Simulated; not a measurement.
# ZnPd: substituted relatives

Program: an electronic-structure code. Level of theory: DFT PBE, scalar-relativistic, plane waves, PAW. These are calculated values, not measurements.

## (1) The system as given

The structure is tetragonal, space group P4/mmm (No. 123). Conventional cell: a = 2.901 Å, b = 2.901 Å, c = 3.430 Å, α = 90.00°, β = 90.00°, γ = 90.00°. Zn (site symmetry 4/mmm) is surrounded by 8 Pd at 2.67 Å and 4 Zn at 2.90 Å. Around Pd (site symmetry 4/mmm) lie 8 Zn at 2.67 Å and 4 Pd at 2.90 Å.

As a file:

```
CELL_PARAMETERS angstrom
2.90108 0.00000 0.00000
0.00000 2.90108 0.00000
0.00000 0.00000 3.42952
ATOMIC_POSITIONS crystal
Zn 0.50000 0.50000 0.50000
Pd 0.00000 0.00000 0.00000
```

It goes back to a database entry, which need not be the stable form.

It is the result of an earlier relaxation at this level (volume 14.43 Å³/atom; gap on the mesh: none (metal)).

## (2) Pd → Ni, Zn → Hg: the starting cell

NiHg starts from the relaxed positions of ZnPd, with all lengths scaled by 0.987 from the atoms' radii. Atoms that may carry a moment start with parallel spins.

## (3) Probe: one point on a coarse mesh (NiHg)

Contents of input.yaml:

```yaml
crystal:
  lattice:
    - [2.8637103042, 0.0, 0.0]
    - [0.0, 2.8637103042, 0.0]
    - [0.0, 0.0, 3.3853392591]
  atoms:
    - { symbol: Hg, position: [0.5, 0.5, 0.5] }
    - { symbol: Ni, position: [0.0, 0.0, 0.0], spin: 2.0 }
basis:
  ecutwfc: 420
kpoints:
  mp_grid: { grid: [6, 6, 6] }
hamiltonian:
  xc: pbe
scf:
  occupations: { method: gaussian, width: 0.1 }
  lower_state_search: "off"
output:
  forces: true
  stress: true
  eigenvalues: true
  populations: true
magnetization:
  spin_polarized: true
```

Q: Estimate wall time and peak memory on 1 thread of an Arm CPU, shared host.

About 6 s, with a peak of 0.31 GiB.
